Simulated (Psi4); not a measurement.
# PBEh-3c/def2-mSVP (density fitting, force field UFF) run of BrF (bromine fluoride)

Wanted: a structure relaxation of BrF (bromine fluoride). The job is set up through a Python script.

Program for the calculation: Psi4 1.11.

**What is known from experiment.**

All values here are compiled ones for gaseous BrF, better suited to checking a calculation broadly than to fine tests.

The bond length is given as 1.76 Å, mainly from molecular spectroscopy [4], and as 1.7556 Å [5]. The second is an older value, slightly below the usual equilibrium length of 1.76 Å, so its last two digits should carry little weight.

The bond dissociation energy is 59.4 kcal/mol at 298 K [9]. The same figure recurs elsewhere [10][11] and counts once; it is old, and some later compilations give more. A static calculation without spin-orbit coupling should come out roughly 4 kcal/mol higher, mostly because of the splitting in atomic bromine. Zero-point energy, about 1 kcal/mol, is nearly cancelled by the thermal correction to 298 K.

The formation enthalpy is −58.6 kJ/mol at 298.15 K [1], −12.1 ± 0.4 kcal/mol (about −51 kJ/mol) at 0 K [3], and −93.8 kJ/mol in another compilation [2]. The first two agree once the heat content of the elements, chiefly condensed bromine, is allowed for. Combined with the enthalpies of the gaseous atoms, −58.6 kJ/mol also reproduces the dissociation energy above, whereas −93.8 kJ/mol would require a bond stronger by some 35 kJ/mol and is doubtful.

The dipole moment is listed as 1.42 D [6] and 1.29 D [7]. The lower figure is an old microwave value, and later measurements support the higher.

The ⁷⁹Br quadrupole coupling is 1089.0 MHz in magnitude [8], an old value that tests the size of the computed field gradient but not its sign.

Sources

[1] a printed reference work, on standard electrode potentials and thermochemical data tables
[2] a printed reference work, on standard thermodynamic properties of inorganic substances
[3] a printed reference work, on enthalpies of formation of small gas molecules
[4] a printed reference work, on bond energies and bond lengths of simple molecules
[5] a printed reference work, on bond force constants and lengths of diatomic molecules
[6] a printed reference work, on molecular shape, bond polarity and dipole moments
[7] a printed reference work, on preparation and properties of halogen fluorides
[8] a printed reference work, on nuclear quadrupole coupling in diatomic halides
[9] a printed reference work, on bond dissociation energies of gaseous molecules
[10] a printed reference work, on lone pairs, electronegativity and diatomic bond energies
[11] a printed reference work, on thermodynamic properties of gaseous interhalogen compounds

The runs below aren't set against these values.

## Step 1: The structure to begin with

The species is BrF (2 atoms), typed as a singlet with charge 0. SMILES: `FBr`. Geometry: embedded from SMILES. The run starts from this shape.

Bond lengths: F1–Br2 1.848 Å.

## Step 2: A geometry optimisation at PBEh-3c/def2-mSVP (density fitting, force field UFF)

File brf.py:

```python
import psi4
from rdkit import Chem
from rdkit.Chem import AllChem

psi4.set_memory('1600 MB')
psi4.set_num_threads(1)
psi4.core.set_output_file('brf.out', False)

rd = Chem.AddHs(Chem.MolFromSmiles('FBr'))
AllChem.EmbedMolecule(rd, randomSeed=106)
AllChem.UFFOptimizeMolecule(rd, maxIters=2000)
atoms = '\n'.join(Chem.MolToXYZBlock(rd).splitlines()[2:])
molecule = psi4.geometry('0 1\n' + atoms + '\nsymmetry c1')

psi4.set_options({
    'geom_maxiter': 60,
})

E = psi4.optimize('pbeh-3c', molecule=molecule)
print(f'total energy {E:.8f} hartree = {E * 27.211386:.5f} eV')
molecule.save_xyz_file('final.xyz', False)
for k, v in sorted(psi4.core.scalar_variables().items()):
    print(f'{k:45s} {v:18.10f}')
```

On the command line:

```bash
$ python brf.py
```

brf.out:

```text
gradient() will perform analytic gradient computation.

   => Loading Basis Set <=

    Name: DEF2-MSVP
    Role: ORBITAL
    Keyword: BASIS

   => PBEH3C: Empirical Dispersion <=

        s6 =       1.000000
        s8 =       0.000000
        a1 =       0.486000
        a2 =       4.500000

         ---------------------------------------------------------
                                   SCF
                              RKS Reference
                        1 Threads,   1525 MiB Core
         ---------------------------------------------------------

  ==> Geometry <==

    Molecular point group: c1
    Full point group: C_inf_v

    Geometry (in Angstrom), charge = 0, multiplicity = 1:

       Center              X                  Y                   Z               Mass
    ------------   -----------------  -----------------  -----------------  -----------------
         F            0.000000000000     0.000000000000     1.489162515427    18.998403162730
         BR           0.000000000000     0.000000000000    -0.358493484573    78.918337600000

  Running in c1 symmetry.

  Rotational constants: A = ************  B =      0.32249  C =      0.32249 [cm^-1]
  Rotational constants: A = ************  B =   9668.00547  C =   9668.00547 [MHz]
  Nuclear repulsion =   90.217454634980754

  Charge       = 0
[... 138 lines left out ...]
   @DF-RKS iter   6: -2672.59034442002485   -2.15706e-06   7.92621e-06 DIIS
[... 49 lines left out ...]
    VV10 Nonlocal Energy =                  0.0000000000000000
[... 257 lines left out ...]
   @DF-RKS iter   1: -2672.59476101137670    5.61290e-02   7.35887e-04 DIIS/ADIIS
[... 26 lines left out ...]
    One-Electron Energy =               -3911.3237733464584380
[... 104 lines left out ...]
	  Convergence Criteria     1.00e-06 *    3.00e-04 *             o    1.20e-03 *             o
[... 98 lines left out ...]
    Final Occupation by Irrep:
[... 106 lines left out ...]
	                                 ==> Convergence Check <==
[... 82 lines left out ...]
  Energy and wave function converged.
[... 79 lines left out ...]
    Weights Tolerance      =       1.00E-15
[... 115 lines left out ...]
  Energy and wave function converged.
[... 102 lines left out ...]
    Weights Tolerance      =       1.00E-15
[... 33 lines left out ...]
	                                 ==> Convergence Check <==

	Measures of convergence in internal coordinates in au.

	Criteria marked as inactive (o), active & met (*), and active & unmet ( ).

	----------------------------------------------------------------------------------------------
	   Step    Total Energy     Delta E     Max Force     RMS Force      Max Disp      RMS Disp
	----------------------------------------------------------------------------------------------
	  Convergence Criteria     1.00e-06 *    3.00e-04 *             o    1.20e-03 *             o
	----------------------------------------------------------------------------------------------
	     5   -2672.59542498   -2.26e-07 *    1.29e-04 *    1.29e-04 o    5.08e-04 *    5.08e-04 o  ~
	----------------------------------------------------------------------------------------------

Next Geometry in Ang
	Fragment 1 (Ang)

	    F   0.0000000000   0.0000000000   1.4076738132
	   Br   0.0000000000   0.0000000000  -0.3387741704

    Final optimized geometry and variables:
    Molecular point group: c1
    Full point group: C_inf_v

    Geometry (in Angstrom), charge = 0, multiplicity = 1:

    F            0.000000000000     0.000000000000     1.407808330647
    BR           0.000000000000     0.000000000000    -0.338908687827

[set-up sections that repeat, and orbital energies of the middle runs, are left out above]
```

The script printed:

```text
Some dependencies such as QCElemental have not yet finished migration to pydantic v2. If issues are encountered please downgrade pydantic or upgrade QCElemental as appropriate
Optimizer: Optimization complete!
total energy -2672.59542498 hartree = -72725.02573 eV
CURRENT ENERGY                                  -2672.5954249763
CURRENT REFERENCE ENERGY                        -2672.5954249763
DD SOLVATION ENERGY                                 0.0000000000
DFT FUNCTIONAL TOTAL ENERGY                     -2672.5987665508
DFT TOTAL ENERGY                                -2672.5954249763
DFT VV10 ENERGY                                     0.0000000000
DFT XC ENERGY                                     -58.9456467364
DISPERSION CORRECTION ENERGY                       -0.0002115226
GRID ELECTRONS ALPHA                               21.9999865832
GRID ELECTRONS BETA                                21.9999865832
GRID ELECTRONS TOTAL                               43.9999731663
NUCLEAR REPULSION ENERGY                           95.4309253291
ONE-ELECTRON ENERGY                             -3910.4878692705
OPTIMIZATION ITERATIONS                             5.0000000000
PBEH3C DISPERSION CORRECTION ENERGY                -0.0002115226
PCM POLARIZATION ENERGY                             0.0000000000
PE ENERGY                                           0.0000000000
SCF ITERATION ENERGY                            -2672.5954249763
SCF ITERATIONS                                      6.0000000000
SCF TOTAL ENERGY                                -2672.5954249763
TWO-ELECTRON ENERGY                              1201.4038241269
XC GRID RADIAL POINTS                              75.0000000000
XC GRID SPHERICAL POINTS                          302.0000000000
XC GRID TOTAL POINTS                            41677.0000000000
```

Wall time 7.2 s (1 thread of Intel Xeon 6975P-C (Granite Rapids), shared host); peak memory 0.34 GiB.

Steps, from the record of the run:

```
step  energy from the first frame kept (eV)  largest force (eV/Å)
   0                                 0.0000                2.5014
   1                                -0.1374                0.2465
   2                                -0.1382                0.0737
   3                                -0.1382                0.0242
   4                                -0.1382                0.0089
```

After the run. Bond lengths: F1–Br2 1.747 Å.

## Step 3: What came out

Level: PBEh-3c/def2-mSVP (density fitting, force field UFF).

| quantity | value |
| --- | --- |
| total energy at the end | -2672.59542 Eh |
| dipole moment | 1.39 D |
| HOMO energy | -9.73 eV |
| LUMO energy | -2.26 eV |
| HOMO–LUMO gap | 7.47 eV |
| bond length | 1.747 Å |

In words: At the final geometry: Bond lengths: F1–Br2 1.747 Å. The optimisation took 5 steps and changed the energy by -0.138 eV.
